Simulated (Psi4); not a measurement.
# HI (hydrogen iodide) at MP2/def2-QZVPP (fitted SCF, core potential)

Aim: the electrostatic solvation energy at fixed shape (ddPCM, dimethylsulfoxide) of HI (hydrogen iodide) at MP2/def2-QZVPP (fitted SCF, core potential), from 2 runs. 

The results are computed with Psi4 1.11.

5 further runs of the same task are left out: 3 that didn't finish, 2 set aside as unsound or not needed.

**Experimental background.**

Hydrogen iodide is a heteronuclear diatomic molecule, described here as a gas by values taken from reference works.

The equilibrium H–I distance from microwave spectroscopy is $1.6090$ Å [9]. Other compilations give $1.608$ Å for the vapour [8] and $1.61$ Å, the latter resting mainly on molecular spectroscopy [7].

Infrared spectroscopy of the vapour places the H–I stretch at $2230\ \mathrm{cm^{-1}}$ [8]. The harmonic stretching constant, from a compilation of 1950, is $2309.53\ \mathrm{cm^{-1}}$ [15]. These are different quantities: anharmonicity puts the observed transition about $80\ \mathrm{cm^{-1}}$ below the harmonic constant, and it is the latter that corresponds to a frequency obtained from the curvature of the potential at its minimum.

For dissociation into gaseous hydrogen and iodine atoms at $298$ K, compiled thermochemical data give $71.3\ \mathrm{kcal\,mol^{-1}}$ [1]. A bond enthalpy at the same temperature, compiled from spectroscopic or mass-spectrometric work, is $71.4 \pm 0.2\ \mathrm{kcal\,mol^{-1}}$ [2], and a further tabulated bond energy is $70.5\ \mathrm{kcal\,mol^{-1}}$ [3]. Relative to a static well depth computed without spin–orbit coupling, the dissociation enthalpy at $298$ K is lowered by roughly $7\ \mathrm{kcal\,mol^{-1}}$ through the spin–orbit stabilisation of the free iodine atom and by roughly $3\ \mathrm{kcal\,mol^{-1}}$ through zero-point motion, while thermal terms raise it by roughly $1\ \mathrm{kcal\,mol^{-1}}$.

The enthalpy of formation of the gas from the elements, with solid iodine as the reference state, is positive. Values at $298$ K are $25.94\ \mathrm{kJ\,mol^{-1}}$ [4] and $25.9\ \mathrm{kJ\,mol^{-1}}$ [5]; another compilation gives a standard value of $26.50 \pm 0.1\ \mathrm{kJ\,mol^{-1}}$ [6]. The difference of about $0.6\ \mathrm{kJ\,mol^{-1}}$ exceeds the uncertainty quoted with the last figure, which is the one to prefer; the two lower values are outdated.

The electric dipole moment is small, with listed magnitudes of $0.45$ D [10] and $0.44$ D [12]. A value in SI units, $1.47 \times 10^{-30}\ \mathrm{C\,m}$ [11], also corresponds to $0.44$ D.

The mean polarisability, expressed as a volume, is $5.45$ Å$^3$ in one compilation [11] and $5.40$ Å$^3$ in an older one [13]. Molar refraction gives $5.12$ Å$^3$ [14], an older value that is somewhat low.

In the deuterated molecule DI, the nuclear quadrupole coupling of $^{127}\mathrm{I}$ has an absolute value of $1823$ MHz [16].

Sources

[1] a printed reference work, on bond dissociation energies of gaseous molecules
[2] a printed reference work, on ionic radii and diatomic bond strengths tables
[3] a printed reference work, on bond properties of heteronuclear diatomic molecules
[4] a printed reference work, on standard thermodynamic data of elements and compounds
[5] a printed reference work, on standard enthalpies of formation of common compounds
[6] a printed reference work, on standard thermodynamic data of inorganic substances
[7] a printed reference work, on bond energies and bond lengths of simple molecules
[8] a printed reference work, on XH stretching frequencies of simple hydrides
[9] a printed reference work, on bond lengths and angles of gas-phase inorganic molecules
[10] a printed reference work, on molecular shape, bond polarity and dipole moments
[11] a printed reference work, on molecular dipole moments, polarizabilities and electron affinities
[12] a printed reference work, on bond lengths and dipole moments of small molecules
[13] a printed reference work, on heats of formation and intermolecular forces of molecules
[14] a printed reference work, on dipole moments and polarizabilities of small molecules
[15] a printed reference work, on vibrational spectra and constants of diatomic molecules
[16] a printed reference work, on nuclear quadrupole coupling in diatomic halides

This is context; the session makes no direct comparison.

### 1 Starting point

The species is HI (2 atoms), meant as a singlet with charge 0. As SMILES, `I`. Geometry: relaxed at PBE0-D4/def2-TZVP.

Bond lengths: I1–H2 1.610 Å.

### 2 A single-point energy at MP2/def2-QZVPP (fitted SCF, core potential)

Input file calc.inp:

```
memory 1600 MB

molecule {
  I     -1.29238370     0.46449468    -0.65422318
  H      1.29238370    -0.46449468     0.65422318
  units bohr
  symmetry c1
  no_reorient
  no_com
}

set reference rhf
set scf_type disk_df
set num_frozen_docc 4
set mp2_type conv

energy_value, wavefunction = energy("mp2/def2-QZVPP", return_wfn=True)
```

Command:

```bash
$ psi4 -n 1 calc.inp calc.out
```

calc.out:

```text
[...]
    !!!  WARNING: ECP capability is in beta. Please check occupations closely.  !!!
[...]
  Running in c1 symmetry.
[...]
  Nuclear repulsion =    8.217251165212909
[...]
  Multiplicity = 1
[...]
  Nalpha       = 13
  Nbeta        = 13
[...]
    Number of basis functions: 112
[...]
   @DF-RHF iter   1:  -296.94189123903431   -2.72410e+00   7.31185e-03 ADIIS/DIIS
[...]
   @DF-RHF iter  12:  -297.24400718759568   -1.38698e-11   2.80099e-09 DIIS
[...]
    Orbital Energies [Eh]
    ---------------------
    Doubly Occupied:
       1A     -7.748285     2A     -5.602209     3A     -5.593565
       4A     -5.593565     5A     -2.298972     6A     -2.293602
       7A     -2.293602     8A     -2.284043     9A     -2.284043
      10A     -0.915182    11A     -0.531413    12A     -0.387229
      13A     -0.387229
[...]
  @DF-RHF Final Energy:  -297.24400718759568
   => Energetics <=
    Nuclear Repulsion Energy =              8.2172511652129092
    One-Electron Energy =                -534.4966358873748504
    Two-Electron Energy =                 229.0353775345662086
    Total Energy =                       -297.2440071875956846
[...]
 Multipole Moments:
 ------------------------------------------------------------------------------------
     Multipole            Electronic (a.u.)      Nuclear  (a.u.)        Total (a.u.)
 ------------------------------------------------------------------------------------
 L = 1.  Multiply by 2.5417464519 to convert [e a0] to [Debye]
 Dipole X            :         31.2000325          -31.0172088            0.1828237
 Dipole Y            :        -11.2135808           11.1478723           -0.0657085
 Dipole Z            :         15.7939043          -15.7013563            0.0925480
 Magnitude           :                                                    0.2151912
[...]
	SCS-MP2 Total Energy (a.u.)        :  -297.84745087184257
	SOS-MP2 Total Energy (a.u.)        :  -297.76674010158007
	SCSN-MP2 Total Energy (a.u.)       :  -297.67016005458163
[...]
	SOS-PI-MP2 Total Energy (a.u.)     :  -297.85386225391079
[...]
	MP2 Total Energy (a.u.)            :  -297.92175026003679
[...]
```

Wall time 8.1 s (1 thread of Intel Xeon Platinum 8375C at 2.90GHz (Ice Lake), shared host); peak memory 0.88 GiB.

### 3 The energy at MP2/def2-QZVPP (fitted SCF, core potential, ddPCM dimethylsulfoxide)

Input file job.dat:

```
memory 1600 mb

molecule molecule1 {
  0 1
  I
  H 1 1.609958
  symmetry c1
  no_reorient
  no_com
}

set globals {
  reference rhf
  scf_type disk_df
  num_frozen_docc 4
  mp2_type conv
  ddx true
  ddx_model pcm
  ddx_solvent dimethylsulfoxide
  ddx_radii_set uff
}

energy('mp2/def2-QZVPP')
```

Command:

```bash
$ psi4 -i job.dat -o job.out -n 1
```

job.out:

```text
[...]
    !!!  WARNING: ECP capability is in beta. Please check occupations closely.  !!!
[...]
  Running in c1 symmetry.
[...]
  Nuclear repulsion =    8.217251795854303
[...]
  Multiplicity = 1
[...]
  Nalpha       = 13
  Nbeta        = 13
[...]
    Number of basis functions: 112
[...]
   @DF-RHF iter   1:  -296.95127241868136   -2.68726e+00   7.25961e-03 ADIIS/DIIS
[...]
   @DF-RHF iter  11:  -297.24613867201992   -5.17275e-12   6.33814e-09 DIIS
[...]
    Orbital Energies [Eh]
    ---------------------
    Doubly Occupied:
       1A     -7.747910     2A     -5.601530     3A     -5.593363
       4A     -5.593363     5A     -2.298243     6A     -2.293063
       7A     -2.293063     8A     -2.284032     9A     -2.284031
      10A     -0.914508    11A     -0.527428    12A     -0.388341
      13A     -0.388341
[...]
  @DF-RHF Final Energy:  -297.24613867201992
   => Energetics <=
    Nuclear Repulsion Energy =              8.2172517958543025
    One-Electron Energy =                -534.5106607200493727
    Two-Electron Energy =                 229.0496540930050173
    DD Solvation Energy =                 -0.0023838408298748
    Total Energy =                       -297.2461386720199243
[...]
 Multipole Moments:
 ------------------------------------------------------------------------------------
     Multipole            Electronic (a.u.)      Nuclear  (a.u.)        Total (a.u.)
 ------------------------------------------------------------------------------------
 L = 1.  Multiply by 2.5417464519 to convert [e a0] to [Debye]
 Dipole X            :          0.0000002            0.0000000            0.0000002
 Dipole Y            :         -0.0000000            0.0000000           -0.0000000
 Dipole Z            :         -2.1168734            2.4191335            0.3022602
 Magnitude           :                                                    0.3022602
[...]
	SCS-MP2 Total Energy (a.u.)        :  -297.84930468314650
	SOS-MP2 Total Energy (a.u.)        :  -297.76859338520586
	SCSN-MP2 Total Energy (a.u.)       :  -297.67229432514637
[...]
	SOS-PI-MP2 Total Energy (a.u.)     :  -297.85566917073686
[...]
	MP2 Total Energy (a.u.)            :  -297.92365149349672
[...]
```

Run time: 9.9 s. Hardware: 1 thread of Intel Xeon Platinum 8375C at 2.90GHz (Ice Lake), shared host; peak memory 0.89 GiB.

### 4 Results

Level: MP2/def2-QZVPP (fitted SCF, core potential), 4 core orbitals frozen.

| quantity | value |
| --- | --- |
| gas phase: total energy | -297.92175 Eh |
| gas phase: HOMO energy (Hartree–Fock orbitals) | -10.54 eV |
| gas phase: LUMO energy (Hartree–Fock orbitals) | 2.08 eV |
| gas phase: HOMO–LUMO gap (Hartree–Fock orbitals) | 12.61 eV |
| gas phase: correlation energy (4 core orbitals frozen) | -677.7 mEh |
| ddPCM, dimethylsulfoxide: total energy | -297.92365 Eh |
| ddPCM, dimethylsulfoxide: HOMO energy (Hartree–Fock orbitals) | -10.57 eV |
| ddPCM, dimethylsulfoxide: LUMO energy (Hartree–Fock orbitals) | 2.36 eV |
| ddPCM, dimethylsulfoxide: HOMO–LUMO gap (Hartree–Fock orbitals) | 12.93 eV |
| ddPCM, dimethylsulfoxide: correlation energy (4 core orbitals frozen) | -677.5 mEh |
| ddPCM, dimethylsulfoxide: solvent term in the energy | -6.3 kJ/mol |
| energy change from gas to solvent at fixed shape | -0.052 eV |

In words: The solvent model (ddPCM, dimethylsulfoxide) lowers the energy by 0.05 eV (−5.0 kJ/mol) at the same shape. It holds the electrostatic part alone, without cavity or dispersion terms.
